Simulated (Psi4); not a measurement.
**A workflow on SiH3 (silyl radical)**

Aim: a geometry optimisation (UHF/3-21G), then vibrational wavenumbers, then a single-point energy (UCCSD(T)/def2-TZVP) of SiH3 (silyl radical). 

The results are computed with Psi4 1.11.

**Experimental background.**

The silyl radical is a pyramid of $C_{3v}$ symmetry with three Si–H bonds and an unpaired electron in a silicon orbital of mixed 3s and 3p character; the values below are compiled ones from reference works. The 3p part of that orbital appears in ESR of the radical isolated in krypton, where the $^{29}\mathrm{Si}$ anisotropic coupling constant $B$ has a magnitude of $24$ G [5]. The isotropic $^{1}\mathrm{H}$ coupling of the matrix-trapped radical is $8.1$ G [6]. In krypton the radical rotates, and the observed $g_\perp = 2.005$ and $g_\parallel = 2.007$ [5] are motional averages, not the principal values of a fixed molecule.

The pyramid inverts through a planar form, and its umbrella mode $\nu_2$ ($A_1$) lies at $727.9\ \mathrm{cm^{-1}}$ in the gas [4]. This is an anharmonic interval in a double-well potential, so a harmonic frequency computed at the pyramidal minimum should lie above it.

For the energy of the bonds, the enthalpy of formation of the gas at $298$ K is given as $205.4 \pm 13$ kJ/mol [1] and as $200.4 \pm 2.5$ kJ/mol [2], which agree within their uncertainties. The $\mathrm{H_2Si{-}H}$ dissociation energy is listed as $268$ kJ/mol [3], which is low against the usual value of about $290$ kJ/mol and is doubtful as a benchmark. Adding an electron to the half-filled orbital releases $1.406$ eV, the electron affinity [3].

Sources

[1] a printed reference work, on heats of formation of free radicals
[2] a printed reference work, on enthalpies of formation of free radicals
[3] a printed reference work, on structure and properties of AH3 type molecules
[4] a printed reference work, on vibrational frequencies of pyramidal XH3 molecules
[5] a printed reference work, on ESR of matrix-isolated Group IV hydride radicals
[6] a printed reference work, on EPR hyperfine couplings of small inorganic radicals

The runs below aren't set against these values.

## 1. Starting point

SiH3 has 4 atoms, charge 0, and is taken as a doublet. SMILES: `[SiH3]`. The shape is that of a GFN2-xTB optimisation. The run starts from this shape.

Bond lengths: Si1–H2 1.449 Å, Si1–H3 1.449 Å, Si1–H4 1.448 Å. Angles: H2–Si1–H3 115.4°, H2–Si1–H4 115.4°, H3–Si1–H4 115.3°.

## 2. A geometry optimisation at UHF/3-21G (density fitting) (run 1)

Input file job.py:

```python
import psi4

psi4.set_memory('1600 MB')
psi4.set_num_threads(1)
psi4.set_output_file('h3si.out', False)

m = psi4.geometry("""
0 2
Si     0.39034183    -0.03571582    -0.21748858
H      1.10947711     1.25058295     2.08935679
H     -0.36842101    -2.64862124     0.08199522
H     -1.13139793     1.43375411    -1.95386343
units bohr
""")

psi4.set_options({
    'basis': '3-21G',
    'reference': 'uhf',
    'geom_maxiter': 60,
})

result = psi4.optimize('hf', molecule=m)
print(f'total energy {result:.8f} hartree = {result * 27.211386:.5f} eV')
print(m.to_string(dtype='xyz', units='Angstrom'))
for k, v in sorted(psi4.core.scalar_variables().items()):
    print(f'{k:45s} {v:18.10f}')
```

Run with:

```console
$ python job.py
```

h3si.out:

```text
[...]
  Running in c1 symmetry.
[...]
  Nuclear repulsion =   15.992868638109607
[...]
  Multiplicity = 2
[...]
  Nalpha       = 9
  Nbeta        = 8
[...]
    Number of basis functions: 19
[...]
   @DF-UHF iter   1:  -289.06973092277354   -4.99988e-01   4.00922e-03 DIIS/ADIIS
[...]
   @DF-UHF iter   6:  -289.08049677653594   -6.59384e-12   9.21996e-09 DIIS
[...]
   @S^2 Observed:                7.552559215E-01
[...]
  @DF-UHF Final Energy:  -289.08049677653594
   => Energetics <=
    Nuclear Repulsion Energy =             15.5991999777917218
    One-Electron Energy =                -431.6474444867869806
    Two-Electron Energy =                 126.9677477324592587
    Total Energy =                       -289.0804967765359947
  UHF NO Occupations:
  HONO-2 :    7  A 1.9993112
  HONO-1 :    8  A 1.9987494
[...]
  -Total Gradient:
     Atom            X                  Y                   Z
    ------   -----------------  -----------------  -----------------
       1       -0.000028695996     0.000002632320     0.000016693947
       2        0.000008786048    -0.000001649231    -0.000007049397
       3        0.000009654116     0.000001096920    -0.000005728584
       4        0.000010255831    -0.000002080008    -0.000003915966
[...]
    Final optimized geometry and variables:
    Molecular point group: c1
    Full point group: C1
    Geometry (in Bohr), charge = 0, multiplicity = 2:
    SI           0.070326356828    -0.006439322314    -0.039264982120
    H            0.594366925877     1.303298322953     2.389414898904
    H           -0.889731264861    -2.613412771720     0.373650548983
    H           -1.656874646459     1.488868142657    -1.673081090454
[...]
```

Standard output:

```text
Optimizer: Optimization complete!
total energy -289.08049678 hartree = -7866.28098 eV
4
0 2 H3Si
Si                    0.037215105343    -0.003407542621    -0.020778133715
H                     0.314525431950     0.689675771211     1.264423911336
H                    -0.470825508985    -1.382958480868     0.197727355276
H                    -0.876780303843     0.787875090787    -0.885356384671

CURRENT ENERGY                                   -289.0804967765
CURRENT REFERENCE ENERGY                         -289.0804967765
DD SOLVATION ENERGY                                 0.0000000000
HF KINETIC ENERGY                                 288.9057376148
HF POTENTIAL ENERGY                              -577.9862343914
HF TOTAL ENERGY                                  -289.0804967765
HF VIRIAL RATIO                                     2.0006049003
NUCLEAR REPULSION ENERGY                           15.5991999778
ONE-ELECTRON ENERGY                              -431.6474444868
OPTIMIZATION ITERATIONS                             6.0000000000
PCM POLARIZATION ENERGY                             0.0000000000
PE ENERGY                                           0.0000000000
SCF ITERATION ENERGY                             -289.0804967765
SCF ITERATIONS                                      6.0000000000
SCF TOTAL ENERGY                                 -289.0804967765
TWO-ELECTRON ENERGY                               126.9677477325
```

Run time: 5.1 s. Hardware: 1 thread of Intel Xeon Platinum 8259CL at 2.50GHz (Skylake/Cascade Lake), shared host; peak memory 0.2 GiB.

Steps, from the record of the run:

```
step  energy from the first frame kept (eV)  largest force (eV/Å)
   0                                 0.0000                0.9596
   1                                -0.0669                0.2154
   2                                -0.0704                0.0818
   3                                -0.0711                0.0266
   4                                -0.0712                0.0067
   5                                -0.0712                0.0017
```

After the run. Bond lengths: Si1–H2 1.486 Å, Si1–H3 1.486 Å, Si1–H4 1.486 Å. Angles: H2–Si1–H3 111.7°, H2–Si1–H4 111.7°, H3–Si1–H4 111.7°.

## 3. Vibrational wavenumbers at UHF/3-21G (density fitting) (run 2)

Input file h3si.xyz:

```xyz
4
H3Si
Si     0.216914    -0.019850    -0.120902
H      0.494224     0.673234     1.164300
H     -0.291127    -1.399401     0.097604
H     -0.697081     0.771433    -0.985480
```

Input file calc.py:

```python
import psi4

psi4.set_memory('1600 MB')
psi4.set_num_threads(1)
psi4.set_output_file('run.log', False)

with open('h3si.xyz') as f:
    atoms = ''.join(f.readlines()[2:])
m = psi4.geometry('0 2\n' + atoms + '')

psi4.set_options({
    'basis': '3-21G',
    'reference': 'uhf',
    't': 600.0,
    'rotational_symmetry_number': 3,
})

result = psi4.frequencies('hf', molecule=m)
print('E =', round(result, 9))
```

Run with:

```console
$ python calc.py
```

run.log:

```text
[...]
  Running in c1 symmetry.
[...]
  Nuclear repulsion =   15.599199019950854
[...]
  Multiplicity = 2
[...]
  Nalpha       = 9
  Nbeta        = 8
[...]
    Number of basis functions: 19
[...]
   @DF-UHF iter   1:  -289.07306086429662   -5.44205e-01   3.83529e-03 DIIS/ADIIS
[...]
  -Total Gradient:
     Atom            X                  Y                   Z
    ------   -----------------  -----------------  -----------------
       1       -0.000028773273     0.000002678159     0.000016583429
       2        0.000008759445    -0.000001630425    -0.000007069475
       3        0.000009656233     0.000001084507    -0.000005718064
       4        0.000010357595    -0.000002132242    -0.000003795890
[...]
   @DF-UHF iter  11:  -289.08049677673159   -1.70530e-13   1.53861e-09 DIIS
[...]
   @S^2 Observed:                7.552559208E-01
[...]
  @DF-UHF Final Energy:  -289.08049677673159
   => Energetics <=
    Nuclear Repulsion Energy =             15.5991990199508539
    One-Electron Energy =                -431.6474430047981059
    Two-Electron Energy =                 126.9677472081156679
    Total Energy =                       -289.0804967767315929
  UHF NO Occupations:
  HONO-2 :    7  A 1.9993112
  HONO-1 :    8  A 1.9987494
[...]
  ==> Harmonic Vibrational Analysis <==
[...]
  Freq [cm^-1]                 782.7099            988.6195            988.6225
[...]
  Freq [cm^-1]                2274.3510           2292.0945           2292.0960
[...]
  Total E_0, Enthalpy at 0 [K]                                                         -289.05858424 [Eh]
[...]
  Total H, Enthalpy at  600.00 [K]                                                     -289.04928049 [Eh]
[...]
  Total G, Gibbs energy at  600.00 [K]                                                 -289.10610558 [Eh]
[...]
```

Standard output:

```text
E = -289.080496777
```

Wall time 3.6 s (1 thread of Intel Xeon Platinum 8259CL at 2.50GHz (Skylake/Cascade Lake), shared host); peak memory 0.21 GiB.

## 4. The energy at UCCSD(T)/def2-TZVP (run 3)

Input file calc.in:

```
memory 1600 MB

molecule geom {
  0 2
  Si     0.216914    -0.019850    -0.120902
  H      0.494224     0.673234     1.164300
  H     -0.291127    -1.399401     0.097604
  H     -0.697081     0.771433    -0.985480
}

set {
  reference uhf
  scf_type pk
  num_frozen_docc 5
}

energy("ccsd(t)/def2-TZVP")
```

Run with:

```console
$ psi4 -n 1 calc.in calc.out
```

calc.out:

```text
[...]
  Running in c1 symmetry.
[...]
  Nuclear repulsion =   15.599199019950854
[...]
  Multiplicity = 2
[...]
  Nalpha       = 9
  Nbeta        = 8
[...]
    Number of basis functions: 55
[...]
   @UHF iter   1:  -290.61136103693525   -5.14976e-01   3.12559e-03 ADIIS/DIIS
[...]
   @UHF iter  12:  -290.63668089303735   -3.06954e-12   4.40964e-09 DIIS
[...]
   @S^2 Observed:                7.550066542E-01
[...]
  @UHF Final Energy:  -290.63668089303735
   => Energetics <=
    Nuclear Repulsion Energy =             15.5991990199508539
    One-Electron Energy =                -433.5199253823078607
    Two-Electron Energy =                 127.2840454693197074
    Total Energy =                       -290.6366808930372940
  UHF NO Occupations:
  HONO-2 :    7  A 1.9997696
  HONO-1 :    8  A 1.9979606
[...]
 Multipole Moments:
 ------------------------------------------------------------------------------------
     Multipole            Electronic (a.u.)      Nuclear  (a.u.)        Total (a.u.)
 ------------------------------------------------------------------------------------
 L = 1.  Multiply by 2.5417464519 to convert [e a0] to [Debye]
 Dipole X            :          0.9753493           -0.9676702            0.0076790
 Dipole Y            :         -0.0893074            0.0886040           -0.0007034
 Dipole Z            :         -0.5445585            0.5402752           -0.0042833
 Magnitude           :                                                    0.0088209
[...]
      * MP2 total energy                      = -290.743877041370354
[...]
      * CCSD total energy                     = -290.771366630088835
[...]
      * CCSD(T) total energy                     = -290.774578421015747
[...]
```

It took 8.1 s on 1 thread of Intel Xeon Platinum 8259CL at 2.50GHz (Skylake/Cascade Lake), shared host; peak memory 0.28 GiB.

## 5. Summary of results

| quantity | value |
| --- | --- |
| run 1, UHF/3-21G: total energy at the end | -289.08050 Eh |
| run 1, UHF/3-21G: dipole moment | 0.30 D |
| run 1, UHF/3-21G: HOMO energy (highest over α and β) | -9.07 eV |
| run 1, UHF/3-21G: LUMO energy (lowest over α and β) | 1.11 eV |
| run 1, UHF/3-21G: ⟨S²⟩ | 0.755 |
| run 2, UHF/3-21G: lowest harmonic wavenumber | 783 cm⁻¹ |
| run 2, UHF/3-21G: highest harmonic wavenumber | 2292 cm⁻¹ |
| run 2, UHF/3-21G: zero-point energy | 57.5 kJ/mol |
| run 2, UHF/3-21G: ideal-gas entropy at 600 K (symmetry number 3 as used) | 59.4 cal/(mol K) |
| run 3, UCCSD(T)/def2-TZVP: total energy | -290.77458 Eh |
| run 3, UCCSD(T)/def2-TZVP: HOMO energy (Hartree–Fock orbitals) (highest over α and β) | -9.13 eV |
| run 3, UCCSD(T)/def2-TZVP: LUMO energy (Hartree–Fock orbitals) (lowest over α and β) | 1.16 eV |
| run 3, UCCSD(T)/def2-TZVP: correlation energy (5 core orbitals frozen) | -137.9 mEh |
| run 3, UCCSD(T)/def2-TZVP: (T) correction | -3.21 mEh |
| run 3, UCCSD(T)/def2-TZVP: ⟨S²⟩ of the reference determinant | 0.755 |
| run 3, UCCSD(T)/def2-TZVP: T1 diagnostic | 0.022 |

**Reading.** The optimisation (run 1, UHF/3-21G) took 6 steps and changed the energy by -0.071 eV. All 6 modes (run 2, UHF/3-21G) are real, so the shape is a minimum at this level. The triples (run 3, UCCSD(T)/def2-TZVP) make up 2.3 % of the correlation energy.
